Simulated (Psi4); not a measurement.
# B3LYP/6-31G(d) (Cartesian functions) run of Li2 (lithium dimer)

What is the energy change on altering one bond length of Li2 (lithium dimer) at B3LYP/6-31G* (Cartesian functions)? 

Program for the calculation: Psi4 1.11.

2 further runs of the same task are left out: 2 set aside as unsound or not needed.

**Experimental background.**

Li₂ (dilithium), free molecule: measured properties

In its X ¹Σg⁺ ground state, gas-phase Li₂ is held together by a single long, weak σ bond formed mainly from the two 2s electrons, and the values that follow, all from reference works, describe that bond and the response of its electrons.

The equilibrium bond length is given as 2.673 Å [10], 2.672 Å [7] and 2.67 Å [9], from spectroscopy. The rotational constant Bₑ is 0.6726 cm⁻¹ [10] or 0.672 cm⁻¹ [9], and a further work gives B as 0.67 cm⁻¹ [11]. Taken with the bond length, these constants correspond to ⁷Li₂; for ⁶Li₂ the same bond length would give a Bₑ about 17% larger.

The harmonic stretching wavenumber is 351.4 cm⁻¹ [9] or, rounded, 351 cm⁻¹ [8]. The 351.3 cm⁻¹ given for the Li–Li stretch [7] is also the harmonic constant, not the observed fundamental, and matches these. The harmonic constant is the one to set beside a calculated harmonic frequency, with the mass of ⁷Li used for both atoms.

The weakness of the bond shows in its dissociation energy. Spectroscopic data give D₀, counted from the ground vibrational level, as 8342 cm⁻¹ [5], or about 100 kJ/mol. Another compiled value is 101.0 ± 1.2 kJ/mol [6], and a third, 105 kJ/mol [4], is somewhat above the usual D₀. For comparison with calculation, D₀ is the best defined of the three, but it already includes the zero-point energy: the depth of the potential well, Dₑ, is larger by about 2 kJ/mol.

Removing one electron from the dimer takes 5.1127 ± 0.0003 eV [2], in agreement with a compiled 5.11 eV [1]. A lower figure of 4.96 eV [3] is an old value, about 0.15 eV below the other two, and is not a sound reference.

The diffuse bonding electrons also make the molecule highly polarizable. The average static dipole polarizability is 34 × 10⁻²⁴ cm³ [12], an older value, to be compared with one third of the trace of the calculated tensor.

Sources

[1] a printed reference work, on ionic radii, ionisation potentials and electron affinities
[2] a printed reference work, on gas-phase ionization energies and ion heats of formation
[3] a printed reference work, on Hartree-Fock wave functions of diatomic molecules
[4] a printed reference work, on bond dissociation and ionization energies of small molecules
[5] a printed reference work, on spectroscopic constants of ground-state diatomic molecules
[6] a printed reference work, on dissociation energies of small intermetallic molecules
[7] a printed reference work, on molecular spectroscopy data for small molecules
[8] a printed reference work, on vibrational spectra of diatomic molecules
[9] a printed reference work, on molecular orbitals and spectroscopic parameters of dimers
[10] a printed reference work, on spectroscopic constants of diatomic molecules
[11] a printed reference work, on rotational energy levels and spectroscopy of linear molecules
[12] a printed reference work, on average electric dipole polarizabilities of molecules

This is context; the session makes no direct comparison.

## 1. The system as given

Li2 has 2 atoms, charge 0, and is taken as a singlet. SMILES: `[Li][Li]`. Geometry: the measured bond length.

Bond lengths: Li1–Li2 2.673 Å.

## 2. Energy and forces at B3LYP/6-31G(d) (Cartesian functions)

The input, li2.py:

```python
import psi4

psi4.set_memory('1600 MB')
psi4.set_num_threads(1)
psi4.set_output_file('li2.out', False)

molecule = psi4.geometry("""
Li     0.000000     0.000000     0.000000
Li     0.000000     0.000000     2.672900
symmetry c1
no_reorient
no_com
""")

psi4.set_options({
    'basis': '6-31G*',
    'puream': False,
    'e_convergence': 1e-09,
    'd_convergence': 1e-08,
    'scf_type': 'pk',
    'dft_radial_points': 99,
    'dft_spherical_points': 590,
})

e, wfn = psi4.gradient("b3lyp", return_wfn=True)
psi4.oeprop(wfn, "LOWDIN_CHARGES", "QUADRUPOLE", "MULLIKEN_CHARGES")
print('gradient / Eh bohr^-1')
print(e.np.round(6))
print(f'energy = {wfn.energy():.10f} Eh')
for k, v in sorted(psi4.core.scalar_variables().items()):
    print(f'{k:45s} {v:18.10f}')
```

Started as:

```
$ python li2.py
```

li2.out:

```text
[...]
  Running in c1 symmetry.
[...]
  Nuclear repulsion =    1.781808109555165
[...]
  Multiplicity = 1
[...]
  Nalpha       = 3
  Nbeta        = 3
[...]
    Number of basis functions: 30
[...]
   @RKS iter   1:   -14.99952359341168   -1.36298e-01   2.22232e-03 ADIIS/DIIS
[...]
   @RKS iter   7:   -15.01418899680787   -2.88480e-12   1.48930e-09 DIIS
[...]
  @RKS Final Energy:   -15.01418899680787
   => Energetics <=
    Nuclear Repulsion Energy =              1.7818081095551650
    One-Electron Energy =                 -23.1744394487718530
    Two-Electron Energy =                   9.3789437946885759
    DFT Exchange-Correlation Energy =      -3.0005014522797593
    Empirical Dispersion Energy =           0.0000000000000000
    VV10 Nonlocal Energy =                  0.0000000000000000
    Total Energy =                        -15.0141889968078708
[...]
  -Total Gradient:
     Atom            X                  Y                   Z
    ------   -----------------  -----------------  -----------------
       1       -0.000000000000    -0.000000000000     0.001550684482
       2       -0.000000000000    -0.000000000000    -0.001550684482
[...]
 Multipole Moments:
 ------------------------------------------------------------------------------------
     Multipole            Electronic (a.u.)      Nuclear  (a.u.)        Total (a.u.)
 ------------------------------------------------------------------------------------
 L = 1.  Multiply by 2.5417464519 to convert [e a0] to [Debye]
 Dipole X            :         -0.0000000            0.0000000           -0.0000000
 Dipole Y            :         -0.0000000            0.0000000           -0.0000000
 Dipole Z            :        -15.1531469           15.1531469           -0.0000000
 Magnitude           :                                                    0.0000000
 L = 2.  Multiply by 1.3450342976 to convert [e a0^2] to [Debye ang]
 Quadrupole XX       :        -11.0109592            0.0000000          -11.0109592
 Quadrupole XY       :          0.0000000            0.0000000            0.0000000
[...]
  Mulliken Charges: (a.u.)
   Center  Symbol    Alpha    Beta     Spin     Total
       1    LI     1.50000  1.50000  0.00000  0.00000
       2    LI     1.50000  1.50000  0.00000 -0.00000
   Total alpha =  3.00000, Total beta =  3.00000, Total charge = -0.00000
  Lowdin Charges: (a.u.)
   Center  Symbol    Alpha    Beta     Spin     Total
       1    LI     1.50000  1.50000  0.00000  0.00000
       2    LI     1.50000  1.50000  0.00000 -0.00000
  Total alpha =  3.00000, Total beta =  3.00000, Total charge = -0.00000
```

The script printed:

```text
gradient / Eh bohr^-1
[[-0.       -0.        0.001551]
 [-0.       -0.       -0.001551]]
energy = -15.0141889968 Eh
CURRENT ENERGY                                    -15.0141889968
CURRENT REFERENCE ENERGY                          -15.0141889968
DD SOLVATION ENERGY                                 0.0000000000
DFT FUNCTIONAL TOTAL ENERGY                       -15.0141889968
DFT TOTAL ENERGY                                  -15.0141889968
DFT VV10 ENERGY                                     0.0000000000
DFT XC ENERGY                                      -3.0005014523
GRID ELECTRONS ALPHA                                3.0000000099
GRID ELECTRONS BETA                                 3.0000000099
GRID ELECTRONS TOTAL                                6.0000000198
NUCLEAR REPULSION ENERGY                            1.7818081096
ONE-ELECTRON ENERGY                               -23.1744394488
PCM POLARIZATION ENERGY                             0.0000000000
PE ENERGY                                           0.0000000000
SCF ITERATION ENERGY                              -15.0141889968
SCF ITERATIONS                                      7.0000000000
SCF TOTAL ENERGY                                  -15.0141889968
TWO-ELECTRON ENERGY                                 9.3789437947
XC GRID RADIAL POINTS                              99.0000000000
XC GRID SPHERICAL POINTS                          590.0000000000
XC GRID TOTAL POINTS                           108934.0000000000
```

Run time: 8.1 s. Hardware: 1 thread of Intel Xeon at 2.50GHz (Skylake/Cascade Lake), shared host; peak memory 0.3 GiB.

## 3. The distorted shape: the energy at B3LYP/6-31G(d) (Cartesian functions)

The input, job.inp:

```
memory 1.6 GB

molecule {
  Li
  Li 1 r2

  r2 = 5.8804
  symmetry c1
  no_reorient
  no_com
}

set basis 6-31G*
set puream false
set e_convergence 1e-09
set d_convergence 1e-08
set scf_type pk
set dft_radial_points 99
set dft_spherical_points 590

e, wfn = energy('b3lyp', return_wfn=True)
oeprop(wfn, 'MAYER_INDICES', 'MULLIKEN_CHARGES', 'WIBERG_LOWDIN_INDICES')
```

Started as:

```
$ psi4 -n 1 job.inp job.out
```

job.out:

```text
[...]
  Running in c1 symmetry.
[...]
  Nuclear repulsion =    0.809910022452554
[...]
  Multiplicity = 1
[...]
  Nalpha       = 3
  Nbeta        = 3
[...]
    Number of basis functions: 30
[...]
   @RKS iter   1:   -14.96769462702268   -1.42659e-01   4.88092e-04 DIIS/ADIIS
[...]
   @RKS iter   6:   -14.96837344579114   -4.48530e-12   2.49738e-09 DIIS
[...]
    Orbital Energies [Eh]
    ---------------------
    Doubly Occupied:
       1A     -2.036315     2A     -2.036300     3A     -0.116336
    Virtual:
       4A     -0.089235     5A     -0.027635     6A     -0.020640
       7A     -0.020640     8A     -0.011077     9A     -0.011077
      10A      0.005266    11A      0.107768    12A      0.108175
      13A      0.108175    14A      0.117893    15A      0.121328
      16A      0.121328    17A      0.131780    18A      0.185231
      19A      0.439380    20A      0.439380    21A      0.439419
      22A      0.439419    23A      0.439895    24A      0.439895
      25A      0.440397    26A      0.440418    27A      0.440418
[...]
  @RKS Final Energy:   -14.96837344579114
   => Energetics <=
    Nuclear Repulsion Energy =              0.8099100224525543
    One-Electron Energy =                 -21.0427763493419491
    Two-Electron Energy =                   8.2122698923080435
    DFT Exchange-Correlation Energy =      -2.9477770112097907
    Empirical Dispersion Energy =           0.0000000000000000
    VV10 Nonlocal Energy =                  0.0000000000000000
    Total Energy =                        -14.9683734457911406
[...]
 Multipole Moments:
 ------------------------------------------------------------------------------------
     Multipole            Electronic (a.u.)      Nuclear  (a.u.)        Total (a.u.)
 ------------------------------------------------------------------------------------
 L = 1.  Multiply by 2.5417464519 to convert [e a0] to [Debye]
 Dipole X            :         -0.0000000            0.0000000           -0.0000000
 Dipole Y            :         -0.0000000            0.0000000           -0.0000000
 Dipole Z            :         -0.0000002            0.0000000           -0.0000002
 Magnitude           :                                                    0.0000002
[...]
  Mulliken Charges: (a.u.)
   Center  Symbol    Alpha    Beta     Spin     Total
       1    LI     1.50000  1.50000  0.00000  0.00000
       2    LI     1.50000  1.50000  0.00000 -0.00000
   Total alpha =  3.00000, Total beta =  3.00000, Total charge =  0.00000
  Mayer Bond Indices:
[...]
```

Run time: 6.9 s. Hardware: 1 thread of Intel Xeon at 2.50GHz (Skylake/Cascade Lake), shared host; peak memory 0.29 GiB.

## 4. Results

Level: B3LYP/6-31G* (Cartesian functions).

```
                                                           quantity         value
                                          first shape: total energy  -15.01419 Eh
                                         first shape: dipole moment        0.00 D
                                           first shape: HOMO energy      -3.61 eV
                                           first shape: LUMO energy      -1.36 eV
                                         first shape: HOMO–LUMO gap       2.25 eV
                              first shape: largest force on an atom    0.080 eV/Å
                                      distorted shape: total energy  -14.96837 Eh
                                     distorted shape: dipole moment        0.00 D
                                       distorted shape: HOMO energy      -3.17 eV
                                       distorted shape: LUMO energy      -2.43 eV
                                     distorted shape: HOMO–LUMO gap       0.74 eV
energy change with the Li1–Li2 bond stretched from 2.673 to 5.880 Å      1.247 eV
```

One bond (distorted shape) is far stretched, which a spin-restricted single reference describes badly; a broken-symmetry solution may lie lower. With the Li1–Li2 bond stretched from 2.673 to 5.880 Å the energy rises by 1.25 eV (120 kJ/mol). The first shape isn't relaxed at this level, so the change isn't measured from a minimum. A restricted reference can't describe the breaking bond well at this length.
